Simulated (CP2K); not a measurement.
# GeF2 (SMILES [F][Ge][F]): PBE/DZVP-MOLOPT-SR-GTH (core potential)

What is the energy change on altering one bond length of GeF2 at PBE/DZVP-MOLOPT-SR-GTH (core potential)? 

Program for the calculation: CP2K 2026.2.

1 further run of the same task is left out (set aside as unsound or not needed).

**What is known from experiment.**

Gas-phase and matrix data for the germanium difluoride molecule, GeF₂

All values here are compiled in reference works and describe the single GeF₂ molecule, not the solid difluoride. The structure is the best established part. Microwave spectroscopy of the gas gives an equilibrium Ge–F bond length of 1.7321 Å [3] and an equilibrium F–Ge–F angle of 97.17° [3] or 97.15° [4]. Being equilibrium parameters, they can be set directly beside a computed energy minimum. The electric dipole moment of the gas-phase molecule is 2.61 D [2].

The electronic origin T₀₀ of the lowest-lying ³B₁ state, measured from the ¹A₁ ground state by electronic spectroscopy of the gas, is 30582.7 cm⁻¹ [5]. It connects the vibrational ground levels of the two states and is neither a vertical excitation energy nor a difference between potential minima.

For the molecule held in a matrix, two sets of stretching wavenumbers are compiled. One places the symmetric stretch ν₁ at 692 cm⁻¹ and the antisymmetric stretch ν₃ at 663 cm⁻¹ [6]; the other has 685 and 655 cm⁻¹ [7]. The sets differ by 7 to 8 cm⁻¹, but in both the symmetric stretch is the higher of the two. The bend ν₂ is given as 263 cm⁻¹ [7], a value that may come from gas-phase work rather than from a matrix. Anharmonicity lowers the observed stretching fundamentals by roughly 1% relative to computed harmonic wavenumbers.

The enthalpy of formation of the gas from the elements at 298 K is −574 ± 20 kJ/mol [1]. An uncertainty of that size, about 0.2 eV per molecule, allows only a coarse check on computed energies.

Sources

[1] a printed reference work, on enthalpies of formation of free radicals
[2] a printed reference work, on electric dipole moments of small molecules
[3] a printed reference work, on gas-phase molecular structures, bond lengths and angles
[4] a printed reference work, on gas-phase structures of small inorganic molecules
[5] a printed reference work, on spectroscopy of triatomic heavy carbene analogs
[6] a printed reference work, on vibrational frequencies of triatomic metal halide molecules
[7] a printed reference work, on vibrational frequencies of triatomic metal halides

The runs below aren't set against these values.

## Step 1: The molecule

GeF2: 3 atoms, total charge 0, spin state singlet. SMILES: `[F][Ge][F]`. The shape is that of a PBE0-D4/def2-TZVP optimisation.

Bond lengths: F1–Ge2 1.745 Å, Ge2–F3 1.745 Å. Angles: F1–Ge2–F3 97.2°.

## Step 2: A single-point energy at PBE/DZVP-MOLOPT-SR-GTH (core potential)

Contents of run.inp:

```
&FORCE_EVAL
   METHOD QUICKSTEP
   &DFT
      BASIS_SET_FILE_NAME BASIS_MOLOPT
      POTENTIAL_FILE_NAME GTH_POTENTIALS
      CHARGE 0
      MULTIPLICITY 1
      &QS
         METHOD GPW
         EPS_DEFAULT 1.0E-10
      &END QS
      &MGRID
         CUTOFF 400
         REL_CUTOFF 50
         NGRIDS 4
      &END MGRID
      &POISSON
         PERIODIC NONE
         POISSON_SOLVER MULTIPOLE
      &END POISSON
      &SCF
         SCF_GUESS ATOMIC
         EPS_SCF 1.0E-06
         MAX_SCF 150
         ADDED_MOS 10
         &DIAGONALIZATION
            ALGORITHM STANDARD
         &END DIAGONALIZATION
         &MIXING
            METHOD PULAY_MIXING
            ALPHA 0.2
            NBUFFER 8
         &END MIXING
      &END SCF
      &XC
         &XC_FUNCTIONAL PBE
         &END XC_FUNCTIONAL
      &END XC
      &PRINT
         &MOMENTS
            PERIODIC F
            REFERENCE COM
            MAX_MOMENT 1
         &END MOMENTS
         &MO ON
            ENERGIES T
            OCCUPATION_NUMBERS T
            NDIGITS 6
            &EACH
               QS_SCF 0
            &END EACH
            ADD_LAST NUMERIC
         &END MO
         &HIRSHFELD OFF
         &END HIRSHFELD
      &END PRINT
   &END DFT
   &SUBSYS
      &CELL
         ABC [angstrom] 8.3 9.4 7.8
         PERIODIC NONE
      &END CELL
      &COORD
         UNIT bohr
         F     -1.2772659    -2.0821002    -0.9401387
         Ge     1.2047004    -0.5578472     0.6050903
         F      0.0521564     2.5173042     0.3101041
      &END COORD
      &TOPOLOGY
         &CENTER_COORDINATES
         &END CENTER_COORDINATES
      &END TOPOLOGY
      &KIND F
         BASIS_SET DZVP-MOLOPT-SR-GTH-q7
         POTENTIAL GTH-PBE-q7
      &END KIND
      &KIND Ge
         BASIS_SET DZVP-MOLOPT-SR-GTH-q4
         POTENTIAL GTH-PBE-q4
      &END KIND
   &END SUBSYS
&END FORCE_EVAL

&GLOBAL
   PROJECT_NAME run
   RUN_TYPE ENERGY
   PRINT_LEVEL MEDIUM
&END GLOBAL
```

Launch:

```console
$ OMP_NUM_THREADS=1 cp2k.psmp run.inp > run.out
```

The log of the run, shortened:

```text
CP2K| version string:                                       CP2K version 2026.2
[...]
 GLOBAL| Method name                                                        CP2K
[...]
 GLOBAL| Run type                                                         ENERGY
[...]
 DFT| Spin restricted Kohn-Sham (RKS) calculation                            RKS
 DFT| Multiplicity                                                             1
[...]
 DFT| Charge                                                                   0
[...]
 FUNCTIONAL| PBE:
 QS| Method:                                                                 GPW
[...]
 QS| Density cutoff [a.u.]:                                                200.0
[...]
 QS| Relative density cutoff [a.u.]:                                        25.0
[...]
                             - Atoms:                                          3
[...]
                             - Spherical basis functions:                     39
[...]
 Number of electrons:                                                         18
[...]
     1 NoMix/Diag. 0.20E+00    0.7     0.57760162       -52.2813539559 -5.23E+01
[...]
    14 Pulay/Diag. 0.20E+00    0.7     0.00000046       -52.4508143574 -1.11E-05
  *** SCF run converged in    14 steps ***
[...]
  Overlap energy of the core charge distribution:               0.00000023818678
  Self energy of the core charge distribution:               -136.98322964543320
  Core Hamiltonian energy:                                     38.17515316686023
  Hartree energy:                                              56.81378712406898
  Exchange-correlation energy:                                -10.45652524105747
  Total energy:                                               -52.45081435737469
[...]
                     Mulliken Population Analysis
 #  Atom  Element  Kind  Atomic population                           Net charge
       1     F        1          7.415891                             -0.415891
       2     Ge       2          3.168428                              0.831572
       3     F        1          7.415682                             -0.415682
 # Total charge                             18.000000                 -0.000000
[...]
  Dipole moment [Debye]
    X=  0.2215881E+01 Y= -0.9594198E+00 Z=  0.1121573E+01  Total=      2.6624319
 ENERGY| Total FORCE_EVAL ( QS ) energy [hartree]            -52.450814357374689
[...]
```

It took 11 s on 1 thread of Arm Neoverse V1, shared host; peak memory 0.85 GiB.

## Step 3: The distorted shape

Contents of run.inp:

```
&FORCE_EVAL
  METHOD QUICKSTEP
  &DFT
    BASIS_SET_FILE_NAME BASIS_MOLOPT
    POTENTIAL_FILE_NAME GTH_POTENTIALS
    # Quickstep
    &QS
      METHOD GPW
      EPS_DEFAULT 1.0E-10
    &END QS
    # real-space grids
    &MGRID
      CUTOFF 400
      REL_CUTOFF 50
      NGRIDS 4
    &END MGRID
    # no periodic images
    &POISSON
      PERIODIC NONE
      POISSON_SOLVER MULTIPOLE
    &END POISSON
    # self-consistent field
    &SCF
      SCF_GUESS ATOMIC
      EPS_SCF 1.0E-06
      MAX_SCF 50
      &OT
        MINIMIZER DIIS
        PRECONDITIONER FULL_SINGLE_INVERSE
      &END OT
      &OUTER_SCF
        EPS_SCF 1.0E-06
        MAX_SCF 10
      &END OUTER_SCF
    &END SCF
    # exchange and correlation
    &XC
      &XC_FUNCTIONAL PBE
      &END XC_FUNCTIONAL
    &END XC
    &PRINT
      &MOMENTS
        PERIODIC F
        REFERENCE COM
        MAX_MOMENT 1
      &END MOMENTS
      &MO_CUBES
        NLUMO 1
        NHOMO -1
        WRITE_CUBE F
      &END MO_CUBES
      &HIRSHFELD OFF
      &END HIRSHFELD
    &END PRINT
  &END DFT
  # atoms, cell and kinds
  &SUBSYS
    &CELL
      ABC 8.5 9.6 7.9
      PERIODIC NONE
    &END CELL
    &COORD
      SCALED T
      F    0.41115224   0.36693271   0.44048373
      Ge   0.58884776   0.46355688   0.55951627
      F    0.51709482   0.63306729   0.53975677
    &END COORD
    &KIND F
      BASIS_SET DZVP-MOLOPT-SR-GTH-q7
      POTENTIAL GTH-PBE-q7
    &END KIND
    &KIND Ge
      BASIS_SET DZVP-MOLOPT-SR-GTH-q4
      POTENTIAL GTH-PBE-q4
    &END KIND
  &END SUBSYS
&END FORCE_EVAL

&GLOBAL
  PROJECT_NAME run
  RUN_TYPE ENERGY
  PRINT_LEVEL MEDIUM
&END GLOBAL
```

Launch:

```console
$ OMP_NUM_THREADS=1 cp2k.psmp run.inp > run.out
```

The log of the run, shortened:

```text
CP2K| version string:                                       CP2K version 2026.2
[...]
 GLOBAL| Method name                                                        CP2K
[...]
 GLOBAL| Run type                                                         ENERGY
[...]
 DFT| Spin restricted Kohn-Sham (RKS) calculation                            RKS
 DFT| Multiplicity                                                             1
[...]
 DFT| Charge                                                                   0
[...]
 FUNCTIONAL| PBE:
 QS| Method:                                                                 GPW
[...]
 QS| Density cutoff [a.u.]:                                                200.0
[...]
 QS| Relative density cutoff [a.u.]:                                        25.0
[...]
                             - Atoms:                                          3
[...]
                             - Spherical basis functions:                     39
[...]
 Number of electrons:                                                         18
[...]
     1 OT DIIS     0.80E-01    0.7     0.34329340       -49.7459774260 -4.97E+01
[...]
     7 OT DIIS     0.80E-01    0.8     0.00000051       -52.4375581095 -8.58E-11
  *** SCF run converged in     7 steps ***
[...]
  Overlap energy of the core charge distribution:               0.00000011953437
  Self energy of the core charge distribution:               -136.98322964543320
  Core Hamiltonian energy:                                     37.94088930009282
  Hartree energy:                                              57.00160048921042
  Exchange-correlation energy:                                -10.39681837292439
  Total energy:                                               -52.43755810951997
[...]
                     Mulliken Population Analysis
 #  Atom  Element  Kind  Atomic population                           Net charge
       1     F        1          7.493344                             -0.493344
       2     Ge       2          3.106906                              0.893094
       3     F        1          7.399751                             -0.399751
 # Total charge                             18.000000                  0.000000
[...]
  Dipole moment [Debye]
    X=  0.3257791E+01 Y= -0.2330345E+00 Z=  0.1785533E+01  Total=      3.7223157
[...]
 HOMO - LUMO gap [eV] :    4.046827
 ENERGY| Total FORCE_EVAL ( QS ) energy [hartree]            -52.437558109519969
[...]
```

It took 43 s on 1 thread of Arm Neoverse V1, shared host; peak memory 0.56 GiB.

## Step 4: Results

At PBE/DZVP-MOLOPT-SR-GTH (core potential):

| quantity | value |
| --- | --- |
| first shape: total energy | -52.45081 Eh |
| first shape: dipole moment | 2.66 D |
| first shape: HOMO energy | -7.67 eV |
| first shape: LUMO energy | -3.19 eV |
| first shape: HOMO–LUMO gap | 4.48 eV |
| distorted shape: total energy | -52.43756 Eh |
| distorted shape: dipole moment | 3.72 D |
| distorted shape: HOMO energy | -7.76 eV |
| distorted shape: LUMO energy | -3.72 eV |
| distorted shape: HOMO–LUMO gap | 4.05 eV |
| energy change with the F1–Ge2 bond stretched from 1.745 to 2.007 Å | 0.361 eV |

In words: With the F1–Ge2 bond stretched from 1.745 to 2.007 Å the energy rises by 0.36 eV (8.3 kcal/mol). The first shape isn't relaxed at this level, so the change isn't measured from a minimum.
